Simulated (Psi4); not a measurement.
# AsF3 (arsenic trifluoride) at CCSD(T)/cc-pVDZ, part 2 of 2

Psi4 1.11. Earlier steps stand in the parts before.

## 3. The distorted shape at the same level

asf3.py

```python
import psi4

psi4.set_memory('2200 MB')
psi4.set_num_threads(1)
psi4.set_output_file('output.dat', False)

mol = psi4.geometry("""
0 1
F     -0.443458     0.523517     1.585896
As    -0.461950    -0.457240    -0.125630
F      1.203970    -0.865930    -0.112740
F     -0.296160     0.927580    -1.124280
symmetry c1
""")

options = {'reference': 'rhf', 'puream': True, 'e_convergence': 1e-09, 'd_convergence': 1e-08, 'scf_type': 'pk', 'num_frozen_docc': 12}
psi4.set_options(options)

e = psi4.energy('ccsd(t)/cc-pVDZ', molecule=mol)
print('E =', round(e, 9))
```

Run with:

```bash
$ python asf3.py
```

output.dat:

```text
Psi4 1.11 release

   => Loading Basis Set <=

    Name: CC-PVDZ
    Role: ORBITAL
    Keyword: BASIS

         ---------------------------------------------------------
                                   SCF
                              RHF Reference
                        1 Threads,   2098 MiB Core
         ---------------------------------------------------------

  ==> Geometry <==

    Molecular point group: c1
    Full point group: C1

    Geometry (in Angstrom), charge = 0, multiplicity = 1:

       Center              X                  Y                   Z               Mass
    ------------   -----------------  -----------------  -----------------  -----------------
         F           -0.247970516125     0.698929916367     1.607002583380    18.998403162730
         AS          -0.266462516125    -0.281827083633    -0.104523416620    74.921594570000
         F            1.399457483875    -0.690517083633    -0.091633416620    18.998403162730
         F           -0.100672516125     1.102992916367    -1.103173416620    18.998403162730

  Running in c1 symmetry.

  Rotational constants: A =      0.18973  B =      0.16398  C =      0.12282 [cm^-1]
  Rotational constants: A =   5687.92049  B =   4916.09217  C =   3682.05342 [MHz]
  Nuclear repulsion =  310.979711417408112

  Charge       = 0
  Multiplicity = 1
  Electrons    = 60
  Nalpha       = 30
  Nbeta        = 30

  ==> Algorithm <==

  SCF Algorithm Type is PK.
  DIIS enabled.
  MOM disabled.
  Fractional occupation disabled.
  Guess Type is SAD.
  Energy threshold   = 1.00e-09
  Density threshold  = 1.00e-08
  Integral threshold = 1.00e-12

  ==> Primary Basis <==

  Basis Set: CC-PVDZ
    Blend: CC-PVDZ
    Number of shells: 29
    Number of basis functions: 69
    Number of Cartesian functions: 74
    Spherical Harmonics?: true
    Max angular momentum: 2

  ==> Integral Setup <==

  Using in-core PK algorithm.
   Calculation information:
      Number of atoms:                   4
      Number of AO shells:              29
      Number of primitives:            156
      Number of atomic orbitals:        74
      Number of basis functions:        69

      Integral cutoff                 1.00e-12
      Number of threads:                 1

  Performing in-core PK
  Using 5834640 doubles for integral storage.
  We computed 90242 shell quartets total.
  Whereas there are 94830 unique shell quartets.

  ==> DiskJK: Disk-Based J/K Matrices <==

    J tasked:                  Yes
    K tasked:                  Yes
    wK tasked:                  No
    Memory [MiB]:             1573
    Schwarz Cutoff:          1E-12

  Minimum eigenvalue in the overlap matrix is 4.5294736499E-02.
  Reciprocal condition number of the overlap matrix is 1.6143068412E-02.
    Using symmetric orthogonalization.

  ==> Pre-Iterations <==

  SCF Guess: Superposition of Atomic Densities via on-the-fly atomic UHF (no occupation information).

   -------------------------
    Irrep   Nso     Nmo
   -------------------------
     A         69      69
   -------------------------
    Total      69      69
   -------------------------

  ==> Iterations <==

                        Total Energy        Delta E     RMS |[F,P]|

   @RHF iter SAD: -2527.72238774072184   -2.52772e+03   0.00000e+00
   @RHF iter   1: -2532.31501712191948   -4.59263e+00   1.21338e-02 DIIS/ADIIS
   @RHF iter   2: -2532.51692883953729   -2.01912e-01   2.64102e-03 DIIS/ADIIS
   @RHF iter   3: -2532.52547674342532   -8.54790e-03   8.84859e-04 DIIS/ADIIS
   @RHF iter   4: -2532.52680319033880   -1.32645e-03   1.97331e-04 DIIS/ADIIS
   @RHF iter   5: -2532.52691586781521   -1.12677e-04   3.24780e-05 DIIS
   @RHF iter   6: -2532.52692288867001   -7.02085e-06   1.44391e-05 DIIS
   @RHF iter   7: -2532.52692417927983   -1.29061e-06   6.44240e-06 DIIS
   @RHF iter   8: -2532.52692438217991   -2.02900e-07   1.72213e-06 DIIS
   @RHF iter   9: -2532.52692440481360   -2.26337e-08   3.24410e-07 DIIS
   @RHF iter  10: -2532.52692440564169   -8.28095e-10   7.00601e-08 DIIS
   @RHF iter  11: -2532.52692440568035   -3.86535e-11   2.19355e-08 DIIS
   @RHF iter  12: -2532.52692440568899   -8.64020e-12   5.19302e-09 DIIS
  Energy and wave function converged.

  ==> Post-Iterations <==

    Orbital Energies [Eh]
    ---------------------

    Doubly Occupied:

       1A   -432.814663     2A    -56.526490     3A    -50.373091
       4A    -50.372887     5A    -50.371860     6A    -26.335804
       7A    -26.335797     8A    -26.261894     9A     -8.222269
      10A     -6.075051    11A     -6.074208    12A     -6.069295
      13A     -2.306223    14A     -2.304464    15A     -2.298550
      16A     -2.296944    17A     -2.293859    18A     -1.638069
      19A     -1.608086    20A     -1.510117    21A     -0.887070
      22A     -0.732249    23A     -0.719628    24A     -0.714987
      25A     -0.680148    26A     -0.658398    27A     -0.631034
      28A     -0.594576    29A     -0.593874    30A     -0.497071

    Virtual:

      31A      0.060813    32A      0.084850    33A      0.167238
      34A      0.428033    35A      0.505038    36A      0.525172
      37A      0.527961    38A      0.636375    39A      0.639088
      40A      0.665961    41A      0.836613    42A      0.899418
      43A      1.464564    44A      1.486636    45A      1.514597
      46A      1.518880    47A      1.531634    48A      1.545419
      49A      1.612721    50A      1.635899    51A      1.646272
      52A      2.352569    53A      2.393714    54A      2.613932
      55A      3.913775    56A      3.936612    57A      3.940298
      58A      3.942976    59A      3.945630    60A      3.959205
      61A      3.970447    62A      4.026463    63A      4.030613
      64A      4.052559    65A      4.060985    66A      4.065228
      67A      4.087167    68A      4.202532    69A      4.224310

    Final Occupation by Irrep:
              A
    DOCC [    30 ]
    NA   [    30 ]
    NB   [    30 ]

  @RHF Final Energy: -2532.52692440568899

   => Energetics <=

    Nuclear Repulsion Energy =            310.9797114174081116
    One-Electron Energy =               -4149.4159596307617903
    Two-Electron Energy =                1305.9093238076650323
    Total Energy =                      -2532.5269244056889875

Computation Completed

Properties will be evaluated at   0.000000,   0.000000,   0.000000 [a0]

Properties computed using the SCF density matrix

 Multipole Moments:

 ------------------------------------------------------------------------------------
     Multipole            Electronic (a.u.)      Nuclear  (a.u.)        Total (a.u.)
 ------------------------------------------------------------------------------------

 L = 1.  Multiply by 2.5417464519 to convert [e a0] to [Debye]
 Dipole X            :         -2.0706620            1.2549048           -0.8157572
 Dipole Y            :         -2.4291346            1.3272642           -1.1018704
 Dipole Z            :         -1.2361119            0.4922529           -0.7438590
 Magnitude           :                                                    1.5597770

 ------------------------------------------------------------------------------------

	total time  =         32 seconds =       0.53 minutes
 MINTS: Wrapper to libmints.

   Calculation information:
      Number of threads:                 1
      Number of atoms:                   4
      Number of AO shells:              29
      Number of SO shells:              29
      Number of primitives:            156
      Number of atomic orbitals:        74
      Number of basis functions:        69

      Number of irreps:                  1
      Integral cutoff                 1.00e-12
      Number of functions per irrep: [  69 ]

 OEINTS: Overlap, kinetic, potential, dipole, and quadrupole integrals
         stored in file 35.

      Computing two-electron integrals...done
      Computed 2638651 non-zero two-electron integrals.
        Stored in file 33.

	Wfn Parameters:
	--------------------
	Wavefunction         = CCSD_T
	Number of irreps     = 1
	Number of MOs        = 69
	Number of active MOs = 57
	AO-Basis             = NONE
	Semicanonical        = false
	Reference            = RHF
	Print Level          = 1

	IRREP	# MOs	# FZDC	# DOCC	# SOCC	# VIRT	# FZVR
	-----	-----	------	------	------	------	------
	 A	   69	    12	    18	    0	    39	    0
	Transforming integrals...
	IWL integrals will be deleted.
	(OO|OO)...
	Presorting SO-basis two-electron integrals.
	Sorting File: SO Ints (nn|nn) nbuckets = 1
	Constructing frozen core operators
	Starting first half-transformation.
	Sorting half-transformed integrals.
	First half integral transformation complete.
	Starting second half-transformation.
	Two-electron integral transformation complete.
	(OO|OV)...
	Starting second half-transformation.
	Two-electron integral transformation complete.
	(OO|VV)...
	Starting second half-transformation.
	Two-electron integral transformation complete.
	(OV|OO)...
	Starting first half-transformation.
	Sorting half-transformed integrals.
	First half integral transformation complete.
	Starting second half-transformation.
	Two-electron integral transformation complete.
	(OV|OV)...
	Starting second half-transformation.
	Two-electron integral transformation complete.
	(OV|VV)...
	Starting second half-transformation.
	Two-electron integral transformation complete.
	(VV|OO)...
	Starting first half-transformation.
	Sorting half-transformed integrals.
	First half integral transformation complete.
	Starting second half-transformation.
	Two-electron integral transformation complete.
	(VV|OV)...
	Starting second half-transformation.
	Two-electron integral transformation complete.
	(VV|VV)...
	Starting second half-transformation.
	Two-electron integral transformation complete.
	Frozen core energy     =  -2536.48199164170683

	Size of irrep 0 of <ab|cd> integrals:      2.313 (MW) /     18.508 (MB)
	Total:                                     2.313 (MW) /     18.508 (MB)

	Size of irrep 0 of <ia|bc> integrals:      1.068 (MW) /      8.542 (MB)
	Total:                                     1.068 (MW) /      8.542 (MB)

	Size of irrep 0 of tijab amplitudes:       0.493 (MW) /      3.942 (MB)
	Total:                                     0.493 (MW) /      3.942 (MB)

	Nuclear Rep. energy          =    310.97971141740811
	SCF energy                   =  -2532.52692440568899
	One-electron energy          =   -568.11859602493973
	Two-electron energy          =    261.09395184355003
	Reference energy             =  -2532.52692440568853

	total time  =          3 seconds =       0.05 minutes
            **************************
            *                        *
            *        CCENERGY        *
            *                        *
            **************************

    Nuclear Rep. energy (wfn)     =  310.979711417408112
    SCF energy          (wfn)     = -2532.526924405688987
    Reference energy    (file100) = -2532.526924405688533

    Input parameters:
    -----------------
    Wave function   =     CCSD_T
    Reference wfn   =     RHF
    Brueckner       =     No
    Memory (Mbytes) =     2200.0
    Maxiter         =     50
    R_Convergence   =     1.0e-07
    E_Convergence   =     1.0e-09
    Restart         =     Yes
    DIIS            =     Yes
    AO Basis        =     NONE
    ABCD            =     NEW
    Cache Level     =     2
    Cache Type      =     LOW
    Print Level     =     1
    Num. of threads =     1
    # Amps to Print =     10
    Print MP2 Amps? =     No
    Analyze T2 Amps =     No
    Print Pair Ener =     No
    Local CC        =     No
    SCS-MP2         =     False
    SCSN-MP2        =     False
    SCS-CCSD        =     False

MP2 correlation energy -0.6930275042658238
                Solving CC Amplitude Equations
                ------------------------------
  Iter             Energy              RMS        T1Diag      D1Diag    New D1Diag    D2Diag
  ----     ---------------------    ---------   ----------  ----------  ----------   --------
     0        -0.693027504265824    0.000e+00    0.000000    0.000000    0.000000    0.139994
     1        -0.677441606411538    9.125e-02    0.012402    0.045917    0.045917    0.151353
     2        -0.694238958139986    3.730e-02    0.011227    0.041320    0.041320    0.161316
     3        -0.699885636292316    1.594e-02    0.013715    0.051472    0.051472    0.168515
     4        -0.699653882460491    4.120e-03    0.014274    0.053876    0.053876    0.169459
     5        -0.699511260181919    2.022e-03    0.014510    0.054990    0.054990    0.169569
     6        -0.699569616760954    7.158e-04    0.014618    0.055542    0.055542    0.169641
     7        -0.699570928037554    2.636e-04    0.014641    0.055653    0.055653    0.169639
     8        -0.699561101148477    1.050e-04    0.014644    0.055674    0.055674    0.169634
     9        -0.699563989420178    4.028e-05    0.014645    0.055678    0.055678    0.169637
    10        -0.699563090157987    1.931e-05    0.014645    0.055679    0.055679    0.169637
    11        -0.699562757052321    6.885e-06    0.014645    0.055678    0.055678    0.169636
    12        -0.699562714541339    3.213e-06    0.014645    0.055680    0.055680    0.169636
    13        -0.699562709180416    1.301e-06    0.014645    0.055679    0.055679    0.169635
    14        -0.699562681631217    5.386e-07    0.014645    0.055680    0.055680    0.169635
    15        -0.699562687277243    2.423e-07    0.014645    0.055680    0.055680    0.169635
    16        -0.699562691478070    9.570e-08    0.014645    0.055680    0.055680    0.169636
    17        -0.699562691824516    4.120e-08    0.014645    0.055680    0.055680    0.169636
    18        -0.699562692505217    1.677e-08    0.014645    0.055680    0.055680    0.169636

    Iterations converged.

    Largest TIA Amplitudes:
             11   0        -0.0400064332
              9   1        -0.0343646040
             15   1        -0.0262456236
             10   0        -0.0255377808
              8   2         0.0225446316
             14   0        -0.0221585230
             13   1        -0.0203558054
             16   2         0.0173861993
             11   2         0.0144781217
             10   2        -0.0127499932

    Largest TIjAb Amplitudes:
     17  17   0   0        -0.0745469259
     17  17   1   1        -0.0523829436
     14  14   0   0        -0.0277031022
     15  15  16  16        -0.0251604304
     17  17   2   2        -0.0247498455
     14  17   1   1         0.0242297306
     17  14   1   1         0.0242297306
      9   9   1   1        -0.0220496953
      8  17   0   0         0.0217626295
     17   8   0   0         0.0217626295

    SCF energy       (wfn)                    = -2532.526924405688987
    Reference energy (file100)                = -2532.526924405688533

    Opposite-spin MP2 correlation energy      =   -0.502517083802658
    Same-spin MP2 correlation energy          =   -0.190510420463166
    Singles MP2 correlation energy            =   -0.000000000000000
    MP2 correlation energy                    =   -0.693027504265824
      * MP2 total energy                      = -2533.219951909954489

    Opposite-spin CCSD correlation energy     =   -0.532746227929347
    Same-spin CCSD correlation energy         =   -0.166816464575869
    Singles CCSD correlation energy           =    0.000000000000000
    CCSD correlation energy                   =   -0.699562692505217
      * CCSD total energy                     = -2533.226487098193957

            **************************
            *                        *
            *        CCTRIPLES       *
            *                        *
            **************************

    Wave function   =    CCSD_T
    Reference wfn   =      RHF

    Nuclear Rep. energy (wfn)                =  310.979711417408112
    SCF energy          (wfn)                = -2532.526924405688987
    Reference energy    (file100)            = -2532.526924405688533
    CCSD energy         (file100)            =   -0.699562692505217
    Total CCSD energy   (file100)            = -2533.226487098193957

    Number of ijk index combinations:             1140
    Approx. words needed per explicit thread:          237276
    Number of threads for explicit ijk threading:    1

    MKL num_threads set to 1 for explicit threading.

    (T) energy                                =   -0.015487216831731
      * CCSD(T) total energy                  = -2533.241974315025345
```

The script printed:

```text
E = -2533.241974315
```

Run time: 1.8 min. Hardware: 1 thread of Intel Xeon at 2.50GHz (Skylake/Cascade Lake), shared host; peak memory 0.43 GiB.

## 4. Summary of results

This closing draws on all 2 parts.

At CCSD(T)/cc-pVDZ, 12 core orbitals frozen:

| quantity | value |
| --- | --- |
| first shape: total energy | -2533.26074 Eh |
| first shape: HOMO energy (Hartree–Fock orbitals) | -13.20 eV |
| first shape: LUMO energy (Hartree–Fock orbitals) | 2.85 eV |
| first shape: HOMO–LUMO gap (Hartree–Fock orbitals) | 16.05 eV |
| first shape: correlation energy (12 core orbitals frozen) | -706.4 mEh |
| first shape: (T) correction | -13.96 mEh |
| first shape: T1 diagnostic | 0.013 |
| distorted shape: total energy | -2533.24197 Eh |
| distorted shape: HOMO energy (Hartree–Fock orbitals) | -13.53 eV |
| distorted shape: LUMO energy (Hartree–Fock orbitals) | 1.65 eV |
| distorted shape: HOMO–LUMO gap (Hartree–Fock orbitals) | 15.18 eV |
| distorted shape: correlation energy (12 core orbitals frozen) | -715.0 mEh |
| distorted shape: (T) correction | -15.49 mEh |
| distorted shape: T1 diagnostic | 0.015 |
| energy change with the F1–As2 bond stretched from 1.715 to 1.973 Å | 0.511 eV |

In words: With the F1–As2 bond stretched from 1.715 to 1.973 Å the energy rises by 0.51 eV (49.3 kJ/mol). The first shape isn't relaxed at this level, so the change isn't measured from a minimum. The triples (first shape) make up 2.0 % of the correlation energy. The triples (distorted shape) make up 2.2 % of the correlation energy.
